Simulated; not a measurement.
# AlBr: the potential curve near its minimum

Aim: the potential curve near its minimum, for AlBr, with the cost of each level.

Program: an electronic-structure code. Level of theory: the levels named in each step. These are calculated values, not measurements.

**The experiment to reproduce.**

For the free AlBr molecule in the gas phase, reference works give the equilibrium bond length of the X ¹Σ⁺ ground state as 2.295 Å [1] and, for ²⁷Al⁷⁹Br from the spectroscopic rotational constant, as 2.296 Å [2]. The compiled rotational constant B_e is 0.1592 cm⁻¹ [1]; this fits ²⁷Al⁷⁹Br at the distances above, whereas the heavier ⁸¹Br would lower it by about 0.6 %. The harmonic frequency ω_e of the ground state is 378.2 cm⁻¹ [1]. In the excited A ¹Π state the bond is slightly longer, with r_e = 2.32 Å [1], and ω_e falls to 297.2 cm⁻¹ [1]. Because r_e, B_e and ω_e refer to the minimum of the potential curve, they can be compared with a static calculation without correction for zero-point motion.

Molecular absorption spectrometry places the ultraviolet absorption at 279.0 nm [3], in the region of the A ¹Π ← X ¹Σ⁺ system. The compiled dissociation energy is 4.1 eV [3]; this is an older figure, and later values lie somewhat higher, near 4.4 eV, so it is a poor benchmark for the bond strength. The enthalpy of formation of the gas from the elements at 298.15 K is compiled as 0 ± 5 kcal/mol [4], an old value whose wide uncertainty leaves even its sign open and makes it only a coarse check on calculated thermochemistry.

Sources

[1] a printed reference work, on spectroscopic constants of diatomic molecules
[2] a printed reference work, on spectroscopic constants of diatomic molecules
[3] a printed reference work, on molecular absorption spectrometry of diatomic metal halides
[4] a printed reference work, on thermodynamic tables of gaseous halides and elements

The values used for the comparison:

From a printed reference work, data compilation, for the gas of AlBr: rotational constant 0.1592 cm⁻¹.

How close the calculation comes is told below.

## Step 1: The starting structure

Bond lengths: Al1–Br2 2.284 Å.

Coordinates:

```xyz
2

Al    0.0000    0.0000    0.0000
Br    0.0000    0.0000    2.2840
```

## Step 2: A rough first relaxation, PBE-D4/def2-SVP

This run stands in another session on the same molecule. It ended at:

```xyz
2

Al    0.0000    0.0000   -0.0235
Br    0.0000    0.0000    2.3075
```

## Step 3: Relaxation, PBE0-D4/def2-TZVPP

This run stands in another session on the same molecule. It ended at:

```xyz
2

Al    0.0000    0.0000   -0.0171
Br    0.0000    0.0000    2.3012
```

## Step 4: Bond length 2.0401 Å, PBE0-D4/def2-QZVPP

input.yaml reads:

```yaml
crystal:
  periodic: [false, false, false]
  atoms:
    - { symbol: Al, position_ang: [0.0, 0.0, 0.0] }
    - { symbol: Br, position_ang: [0.0, 0.0, 2.0401] }
basis:
  gaussian: { orbitals: def2-QZVPP.json }
hamiltonian:
  xc: pbe0
  dispersion: d4
```

Run with:

```bash
$ dft run input.yaml --threads 2 --pin off --max-ram 5120MiB --backend cpu --events-out ev --progress --plain --runs-dir out
```

The program printed, shortened:

```text
Warning: RAYON_NUM_THREADS=2 ignored (pool sized by the plan → 2); use --threads N
[...]
Functional definition: PBE0
[...]
952 factors; their error is unknown
[...]
mean field -76634.57297964 eV, -2816.2686122224 hartree, gradient 2.5e-5 eV, S^2 0.000000; 0 other end points of the search recorded, 0 dependent functions left out
reference -76634.57300129 eV, -2816.2686130180 hartree; 24, 24 occupied and 135, 135 virtual orbitals, 952 factors
Total energy: -76634.61280453 eV, -2816.2700757602 hartree
```

Wall time 1.3 s (2 threads of Intel Xeon Platinum 8488C (Sapphire Rapids), shared host); peak memory 0.33 GiB.

## Step 5: Bond length 2.1328 Å, PBE0-D4/def2-QZVPP

Edit input.yaml of step 4 so:

```diff
@@ -4,3 +4,3 @@
     - { symbol: Al, position_ang: [0.0, 0.0, 0.0] }
-    - { symbol: Br, position_ang: [0.0, 0.0, 2.0401] }
+    - { symbol: Br, position_ang: [0.0, 0.0, 2.1328] }
 basis:
```

Run with:

```bash
$ dft run input.yaml --threads 2 --pin off --max-ram 5120MiB --backend cpu --events-out ev --progress --plain --runs-dir out
```

The program printed, shortened:

```text
Warning: RAYON_NUM_THREADS=2 ignored (pool sized by the plan → 2); use --threads N
[...]
[... 1 set-up line as earlier in the session ...]
[...]
952 factors; their error is unknown
[...]
mean field -76634.92589702 eV, -2816.2815816970 hartree, gradient 2.6e-5 eV, S^2 0.000000; 0 other end points of the search recorded, 0 dependent functions left out
reference -76634.92591904 eV, -2816.2815825062 hartree; 24, 24 occupied and 135, 135 virtual orbitals, 952 factors
Total energy: -76634.96567578 eV, -2816.2830435394 hartree
```

Run time: 1.2 s. Hardware: 2 threads of Intel Xeon Platinum 8488C (Sapphire Rapids), shared host; peak memory 0.33 GiB.

## Step 6: Bond length 2.214 Å, PBE0-D4/def2-QZVPP

Edit input.yaml of step 5 so:

```diff
@@ -4,3 +4,3 @@
     - { symbol: Al, position_ang: [0.0, 0.0, 0.0] }
-    - { symbol: Br, position_ang: [0.0, 0.0, 2.1328] }
+    - { symbol: Br, position_ang: [0.0, 0.0, 2.214] }
 basis:
```

Run with:

```bash
$ dft run input.yaml --threads 2 --pin off --max-ram 5120MiB --backend cpu --events-out ev --progress --plain --runs-dir out
```

The program printed, shortened:

```text
Warning: RAYON_NUM_THREADS=2 ignored (pool sized by the plan → 2); use --threads N
[...]
[... 1 set-up line as earlier in the session ...]
[...]
952 factors; their error is unknown
[...]
mean field -76635.08434206 eV, -2816.2874044450 hartree, gradient 3.1e-5 eV, S^2 0.000000; 0 other end points of the search recorded, 0 dependent functions left out
reference -76635.08436443 eV, -2816.2874052669 hartree; 24, 24 occupied and 135, 135 virtual orbitals, 952 factors
Total energy: -76635.12406732 eV, -2816.2888643213 hartree
```

It took 1.2 s on 2 threads of Intel Xeon Platinum 8488C (Sapphire Rapids), shared host; peak memory 0.33 GiB.

## Step 7: Bond length 2.2719 Å, PBE0-D4/def2-QZVPP

Edit input.yaml of step 6 so:

```diff
@@ -4,3 +4,3 @@
     - { symbol: Al, position_ang: [0.0, 0.0, 0.0] }
-    - { symbol: Br, position_ang: [0.0, 0.0, 2.214] }
+    - { symbol: Br, position_ang: [0.0, 0.0, 2.2719] }
 basis:
```

Run with:

```bash
$ dft run input.yaml --threads 2 --pin off --max-ram 5120MiB --backend cpu --events-out ev --progress --plain --runs-dir out
```

The program printed, shortened:

```text
Warning: RAYON_NUM_THREADS=2 ignored (pool sized by the plan → 2); use --threads N
[...]
[... 1 set-up line as earlier in the session ...]
[...]
952 factors; their error is unknown
[...]
mean field -76635.13392493 eV, -2816.2892265819 hartree, gradient 3.0e-5 eV, S^2 0.000000; 0 other end points of the search recorded, 0 dependent functions left out
reference -76635.13394756 eV, -2816.2892274134 hartree; 24, 24 occupied and 135, 135 virtual orbitals, 952 factors
Total energy: -76635.17360364 eV, -2816.2906847474 hartree
```

Wall time 1.2 s (2 threads of Intel Xeon Platinum 8488C (Sapphire Rapids), shared host); peak memory 0.33 GiB.

## Step 8: Bond length 2.3183 Å, PBE0-D4/def2-QZVPP

Edit input.yaml of step 7 so:

```diff
@@ -4,3 +4,3 @@
     - { symbol: Al, position_ang: [0.0, 0.0, 0.0] }
-    - { symbol: Br, position_ang: [0.0, 0.0, 2.2719] }
+    - { symbol: Br, position_ang: [0.0, 0.0, 2.3183] }
 basis:
```

Run with:

```bash
$ dft run input.yaml --threads 2 --pin off --max-ram 5120MiB --backend cpu --events-out ev --progress --plain --runs-dir out
```

The program printed, shortened:

```text
Warning: RAYON_NUM_THREADS=2 ignored (pool sized by the plan → 2); use --threads N
[...]
[... 1 set-up line as earlier in the session ...]
[...]
952 factors; their error is unknown
[...]
mean field -76635.14392019 eV, -2816.2895939009 hartree, gradient 2.6e-5 eV, S^2 0.000000; 0 other end points of the search recorded, 0 dependent functions left out
reference -76635.14394304 eV, -2816.2895947406 hartree; 24, 24 occupied and 135, 135 virtual orbitals, 952 factors
Total energy: -76635.18355613 eV, -2816.2910504948 hartree
```

Run time: 1.4 s. Hardware: 2 threads of Intel Xeon Platinum 8488C (Sapphire Rapids), shared host; peak memory 0.33 GiB.

## Step 9: Bond length 2.3763 Å, PBE0-D4/def2-QZVPP

Edit input.yaml of step 8 so:

```diff
@@ -4,3 +4,3 @@
     - { symbol: Al, position_ang: [0.0, 0.0, 0.0] }
-    - { symbol: Br, position_ang: [0.0, 0.0, 2.3183] }
+    - { symbol: Br, position_ang: [0.0, 0.0, 2.3763] }
 basis:
```

Run with:

```bash
$ dft run input.yaml --threads 2 --pin off --max-ram 5120MiB --backend cpu --events-out ev --progress --plain --runs-dir out
```

The program printed, shortened:

```text
Warning: RAYON_NUM_THREADS=2 ignored (pool sized by the plan → 2); use --threads N
[...]
[... 1 set-up line as earlier in the session ...]
[...]
952 factors; their error is unknown
[...]
mean field -76635.12642677 eV, -2816.2889510293 hartree, gradient 2.8e-5 eV, S^2 0.000000; 0 other end points of the search recorded, 0 dependent functions left out
reference -76635.12644990 eV, -2816.2889518795 hartree; 24, 24 occupied and 135, 135 virtual orbitals, 952 factors
Total energy: -76635.16600203 eV, -2816.2904053936 hartree
```

Run time: 1.2 s. Hardware: 2 threads of Intel Xeon Platinum 8488C (Sapphire Rapids), shared host; peak memory 0.33 GiB.

## Step 10: Bond length 2.4458 Å, PBE0-D4/def2-QZVPP

Edit input.yaml of step 9 so:

```diff
@@ -4,3 +4,3 @@
     - { symbol: Al, position_ang: [0.0, 0.0, 0.0] }
-    - { symbol: Br, position_ang: [0.0, 0.0, 2.3763] }
+    - { symbol: Br, position_ang: [0.0, 0.0, 2.4458] }
 basis:
```

Run with:

```bash
$ dft run input.yaml --threads 2 --pin off --max-ram 5120MiB --backend cpu --events-out ev --progress --plain --runs-dir out
```

The program printed, shortened:

```text
Warning: RAYON_NUM_THREADS=2 ignored (pool sized by the plan → 2); use --threads N
[...]
[... 1 set-up line as earlier in the session ...]
[...]
952 factors; their error is unknown
[...]
mean field -76635.07081507 eV, -2816.2869073370 hartree, gradient 3.8e-5 eV, S^2 0.000000; 0 other end points of the search recorded, 0 dependent functions left out
reference -76635.07083855 eV, -2816.2869082000 hartree; 24, 24 occupied and 135, 135 virtual orbitals, 952 factors
Total energy: -76635.11030668 eV, -2816.2883586269 hartree
```

Wall time 1.2 s (2 threads of Intel Xeon Platinum 8488C (Sapphire Rapids), shared host); peak memory 0.33 GiB.

## Step 11: Bond length 2.527 Å, PBE0-D4/def2-QZVPP

Edit input.yaml of step 10 so:

```diff
@@ -4,3 +4,3 @@
     - { symbol: Al, position_ang: [0.0, 0.0, 0.0] }
-    - { symbol: Br, position_ang: [0.0, 0.0, 2.4458] }
+    - { symbol: Br, position_ang: [0.0, 0.0, 2.527] }
 basis:
```

Run with:

```bash
$ dft run input.yaml --threads 2 --pin off --max-ram 5120MiB --backend cpu --events-out ev --progress --plain --runs-dir out
```

The program printed, shortened:

```text
Warning: RAYON_NUM_THREADS=2 ignored (pool sized by the plan → 2); use --threads N
[...]
[... 1 set-up line as earlier in the session ...]
[...]
952 factors; their error is unknown
[...]
mean field -76634.97005204 eV, -2816.2832043639 hartree, gradient 8.0e-5 eV, S^2 0.000000; 0 other end points of the search recorded, 0 dependent functions left out
reference -76634.97007593 eV, -2816.2832052421 hartree; 24, 24 occupied and 135, 135 virtual orbitals, 952 factors
Total energy: -76635.00943073 eV, -2816.2846515042 hartree
```

Wall time 1.2 s (2 threads of Intel Xeon Platinum 8488C (Sapphire Rapids), shared host); peak memory 0.33 GiB.

## Step 12: Bond length 2.6429 Å, PBE0-D4/def2-QZVPP

Edit input.yaml of step 11 so:

```diff
@@ -4,3 +4,3 @@
     - { symbol: Al, position_ang: [0.0, 0.0, 0.0] }
-    - { symbol: Br, position_ang: [0.0, 0.0, 2.527] }
+    - { symbol: Br, position_ang: [0.0, 0.0, 2.6429] }
 basis:
```

Run with:

```bash
$ dft run input.yaml --threads 2 --pin off --max-ram 5120MiB --backend cpu --events-out ev --progress --plain --runs-dir out
```

The program printed, shortened:

```text
Warning: RAYON_NUM_THREADS=2 ignored (pool sized by the plan → 2); use --threads N
[...]
[... 1 set-up line as earlier in the session ...]
[...]
952 factors; their error is unknown
[...]
mean field -76634.78090421 eV, -2816.2762533097 hartree, gradient 1.4e-5 eV, S^2 0.000000; 0 other end points of the search recorded, 0 dependent functions left out
reference -76634.78092869 eV, -2816.2762542092 hartree; 24, 24 occupied and 135, 135 virtual orbitals, 952 factors
Total energy: -76634.82009824 eV, -2816.2776936637 hartree
```

Wall time 1.4 s (2 threads of Intel Xeon Platinum 8488C (Sapphire Rapids), shared host); peak memory 0.32 GiB.

## Step 13: Bond length 2.0401 Å, PBE-D4/def2-QZVPP

input.yaml reads:

```yaml
crystal:
  periodic: [false, false, false]
  atoms:
    - { symbol: Al, position_ang: [0.0, 0.0, 0.0] }
    - { symbol: Br, position_ang: [0.0, 0.0, 2.0401] }
basis:
  gaussian: { orbitals: def2-QZVPP.json }
hamiltonian:
  xc: pbe
  dispersion: d4
```

Run with:

```bash
$ dft run input.yaml --threads 2 --pin off --max-ram 5120MiB --backend cpu --events-out ev --progress --plain --runs-dir out
```

The program printed, shortened:

```text
Warning: RAYON_NUM_THREADS=2 ignored (pool sized by the plan → 2); use --threads N
[...]
Functional definition: PBE
[...]
819 factors; their error is unknown
[...]
mean field -76631.62728638 eV, -2816.1603599920 hartree, gradient 1.5e-5 eV, S^2 0.000000; 0 other end points of the search recorded, 0 dependent functions left out
reference -76631.62731537 eV, -2816.1603610573 hartree; 24, 24 occupied and 135, 135 virtual orbitals, 819 factors
Total energy: -76631.67482809 eV, -2816.1621071176 hartree
```

Wall time 0.96 s (2 threads of Intel Xeon Platinum 8488C (Sapphire Rapids), shared host); peak memory 0.18 GiB.

## Step 14: Bond length 2.1328 Å, PBE-D4/def2-QZVPP

Edit input.yaml of step 13 so:

```diff
@@ -4,3 +4,3 @@
     - { symbol: Al, position_ang: [0.0, 0.0, 0.0] }
-    - { symbol: Br, position_ang: [0.0, 0.0, 2.0401] }
+    - { symbol: Br, position_ang: [0.0, 0.0, 2.1328] }
 basis:
```

Run with:

```bash
$ dft run input.yaml --threads 2 --pin off --max-ram 5120MiB --backend cpu --events-out ev --progress --plain --runs-dir out
```

The program printed, shortened:

```text
Warning: RAYON_NUM_THREADS=2 ignored (pool sized by the plan → 2); use --threads N
[...]
[... 1 set-up line as earlier in the session ...]
[...]
819 factors; their error is unknown
[...]
mean field -76631.99720730 eV, -2816.1739543349 hartree, gradient 2.4e-5 eV, S^2 0.000000; 0 other end points of the search recorded, 0 dependent functions left out
reference -76631.99723684 eV, -2816.1739554204 hartree; 24, 24 occupied and 135, 135 virtual orbitals, 819 factors
Total energy: -76632.04466778 eV, -2816.1756984755 hartree
```

It took 0.91 s on 2 threads of Intel Xeon Platinum 8488C (Sapphire Rapids), shared host; peak memory 0.18 GiB.

## Step 15: Bond length 2.214 Å, PBE-D4/def2-QZVPP

Edit input.yaml of step 14 so:

```diff
@@ -4,3 +4,3 @@
     - { symbol: Al, position_ang: [0.0, 0.0, 0.0] }
-    - { symbol: Br, position_ang: [0.0, 0.0, 2.1328] }
+    - { symbol: Br, position_ang: [0.0, 0.0, 2.214] }
 basis:
```

Run with:

```bash
$ dft run input.yaml --threads 2 --pin off --max-ram 5120MiB --backend cpu --events-out ev --progress --plain --runs-dir out
```

The program printed, shortened:

```text
Warning: RAYON_NUM_THREADS=2 ignored (pool sized by the plan → 2); use --threads N
[...]
[... 1 set-up line as earlier in the session ...]
[...]
819 factors; their error is unknown
[...]
mean field -76632.17078669 eV, -2816.1803332600 hartree, gradient 2.9e-5 eV, S^2 0.000000; 0 other end points of the search recorded, 0 dependent functions left out
reference -76632.17081673 eV, -2816.1803343637 hartree; 24, 24 occupied and 135, 135 virtual orbitals, 819 factors
Total energy: -76632.21815488 eV, -2816.1820740088 hartree
```

Wall time 0.85 s (2 threads of Intel Xeon Platinum 8488C (Sapphire Rapids), shared host); peak memory 0.19 GiB.

## Step 16: Bond length 2.2719 Å, PBE-D4/def2-QZVPP

Edit input.yaml of step 15 so:

```diff
@@ -4,3 +4,3 @@
     - { symbol: Al, position_ang: [0.0, 0.0, 0.0] }
-    - { symbol: Br, position_ang: [0.0, 0.0, 2.214] }
+    - { symbol: Br, position_ang: [0.0, 0.0, 2.2719] }
 basis:
```

Run with:

```bash
$ dft run input.yaml --threads 2 --pin off --max-ram 5120MiB --backend cpu --events-out ev --progress --plain --runs-dir out
```

The program printed, shortened:

```text
Warning: RAYON_NUM_THREADS=2 ignored (pool sized by the plan → 2); use --threads N
[...]
[... 1 set-up line as earlier in the session ...]
[...]
819 factors; their error is unknown
[...]
mean field -76632.23108796 eV, -2816.1825492908 hartree, gradient 3.2e-5 eV, S^2 0.000000; 0 other end points of the search recorded, 0 dependent functions left out
reference -76632.23111836 eV, -2816.1825504078 hartree; 24, 24 occupied and 135, 135 virtual orbitals, 819 factors
Total energy: -76632.27837666 eV, -2816.1842871185 hartree
```

It took 0.81 s on 2 threads of Intel Xeon Platinum 8488C (Sapphire Rapids), shared host; peak memory 0.18 GiB.

## Step 17: Bond length 2.3183 Å, PBE-D4/def2-QZVPP

Edit input.yaml of step 16 so:

```diff
@@ -4,3 +4,3 @@
     - { symbol: Al, position_ang: [0.0, 0.0, 0.0] }
-    - { symbol: Br, position_ang: [0.0, 0.0, 2.2719] }
+    - { symbol: Br, position_ang: [0.0, 0.0, 2.3183] }
 basis:
```

Run with:

```bash
$ dft run input.yaml --threads 2 --pin off --max-ram 5120MiB --backend cpu --events-out ev --progress --plain --runs-dir out
```

The program printed, shortened:

```text
Warning: RAYON_NUM_THREADS=2 ignored (pool sized by the plan → 2); use --threads N
[...]
[... 1 set-up line as earlier in the session ...]
[...]
819 factors; their error is unknown
[...]
mean field -76632.24955989 eV, -2816.1832281217 hartree, gradient 3.4e-5 eV, S^2 0.000000; 0 other end points of the search recorded, 0 dependent functions left out
reference -76632.24959059 eV, -2816.1832292497 hartree; 24, 24 occupied and 135, 135 virtual orbitals, 819 factors
Total energy: -76632.29677593 eV, -2816.1849632789 hartree
```

Wall time 0.81 s (2 threads of Intel Xeon Platinum 8488C (Sapphire Rapids), shared host); peak memory 0.18 GiB.

## Step 18: Bond length 2.3763 Å, PBE-D4/def2-QZVPP

Edit input.yaml of step 17 so:

```diff
@@ -4,3 +4,3 @@
     - { symbol: Al, position_ang: [0.0, 0.0, 0.0] }
-    - { symbol: Br, position_ang: [0.0, 0.0, 2.3183] }
+    - { symbol: Br, position_ang: [0.0, 0.0, 2.3763] }
 basis:
```

Run with:

```bash
$ dft run input.yaml --threads 2 --pin off --max-ram 5120MiB --backend cpu --events-out ev --progress --plain --runs-dir out
```

The program printed, shortened:

```text
Warning: RAYON_NUM_THREADS=2 ignored (pool sized by the plan → 2); use --threads N
[...]
[... 1 set-up line as earlier in the session ...]
[...]
819 factors; their error is unknown
[...]
mean field -76632.24245394 eV, -2816.1829669827 hartree, gradient 4.8e-5 eV, S^2 0.000000; 0 other end points of the search recorded, 0 dependent functions left out
reference -76632.24248502 eV, -2816.1829681249 hartree; 24, 24 occupied and 135, 135 virtual orbitals, 819 factors
Total energy: -76632.28956717 eV, -2816.1846983619 hartree
```

Wall time 0.8 s (2 threads of Intel Xeon Platinum 8488C (Sapphire Rapids), shared host); peak memory 0.18 GiB.

## Step 19: Bond length 2.4458 Å, PBE-D4/def2-QZVPP

Edit input.yaml of step 18 so:

```diff
@@ -4,3 +4,3 @@
     - { symbol: Al, position_ang: [0.0, 0.0, 0.0] }
-    - { symbol: Br, position_ang: [0.0, 0.0, 2.3763] }
+    - { symbol: Br, position_ang: [0.0, 0.0, 2.4458] }
 basis:
```

Run with:

```bash
$ dft run input.yaml --threads 2 --pin off --max-ram 5120MiB --backend cpu --events-out ev --progress --plain --runs-dir out
```

The program printed, shortened:

```text
Warning: RAYON_NUM_THREADS=2 ignored (pool sized by the plan → 2); use --threads N
[...]
[... 1 set-up line as earlier in the session ...]
[...]
819 factors; their error is unknown
[...]
mean field -76632.19892436 eV, -2816.1813673001 hartree, gradient 5.4e-5 eV, S^2 0.000000; 0 other end points of the search recorded, 0 dependent functions left out
reference -76632.19895591 eV, -2816.1813684598 hartree; 24, 24 occupied and 135, 135 virtual orbitals, 819 factors
Total energy: -76632.24589589 eV, -2816.1830934721 hartree
```

It took 0.85 s on 2 threads of Intel Xeon Platinum 8488C (Sapphire Rapids), shared host; peak memory 0.18 GiB.

## Step 20: Bond length 2.527 Å, PBE-D4/def2-QZVPP

Edit input.yaml of step 19 so:

```diff
@@ -4,3 +4,3 @@
     - { symbol: Al, position_ang: [0.0, 0.0, 0.0] }
-    - { symbol: Br, position_ang: [0.0, 0.0, 2.4458] }
+    - { symbol: Br, position_ang: [0.0, 0.0, 2.527] }
 basis:
```

Run with:

```bash
$ dft run input.yaml --threads 2 --pin off --max-ram 5120MiB --backend cpu --events-out ev --progress --plain --runs-dir out
```

The program printed, shortened:

```text
Warning: RAYON_NUM_THREADS=2 ignored (pool sized by the plan → 2); use --threads N
[...]
[... 1 set-up line as earlier in the session ...]
[...]
819 factors; their error is unknown
[...]
mean field -76632.11171913 eV, -2816.1781625671 hartree, gradient 1.1e-5 eV, S^2 0.000000; 0 other end points of the search recorded, 0 dependent functions left out
reference -76632.11175125 eV, -2816.1781637476 hartree; 24, 24 occupied and 135, 135 virtual orbitals, 819 factors
Total energy: -76632.15849863 eV, -2816.1798816820 hartree
```

Run time: 0.87 s. Hardware: 2 threads of Intel Xeon Platinum 8488C (Sapphire Rapids), shared host; peak memory 0.18 GiB.

## Step 21: Bond length 2.6429 Å, PBE-D4/def2-QZVPP

Edit input.yaml of step 20 so:

```diff
@@ -4,3 +4,3 @@
     - { symbol: Al, position_ang: [0.0, 0.0, 0.0] }
-    - { symbol: Br, position_ang: [0.0, 0.0, 2.527] }
+    - { symbol: Br, position_ang: [0.0, 0.0, 2.6429] }
 basis:
```

Run with:

```bash
$ dft run input.yaml --threads 2 --pin off --max-ram 5120MiB --backend cpu --events-out ev --progress --plain --runs-dir out
```

The program printed, shortened:

```text
Warning: RAYON_NUM_THREADS=2 ignored (pool sized by the plan → 2); use --threads N
[...]
[... 1 set-up line as earlier in the session ...]
[...]
819 factors; their error is unknown
[...]
mean field -76631.94082462 eV, -2816.1718823096 hartree, gradient 2.0e-5 eV, S^2 0.000000; 0 other end points of the search recorded, 0 dependent functions left out
reference -76631.94085755 eV, -2816.1718835198 hartree; 24, 24 occupied and 135, 135 virtual orbitals, 819 factors
Total energy: -76631.98728406 eV, -2816.1735896625 hartree
```

Wall time 1 s (2 threads of Intel Xeon Platinum 8488C (Sapphire Rapids), shared host); peak memory 0.18 GiB.

(Part 1 of 3 ends here.)
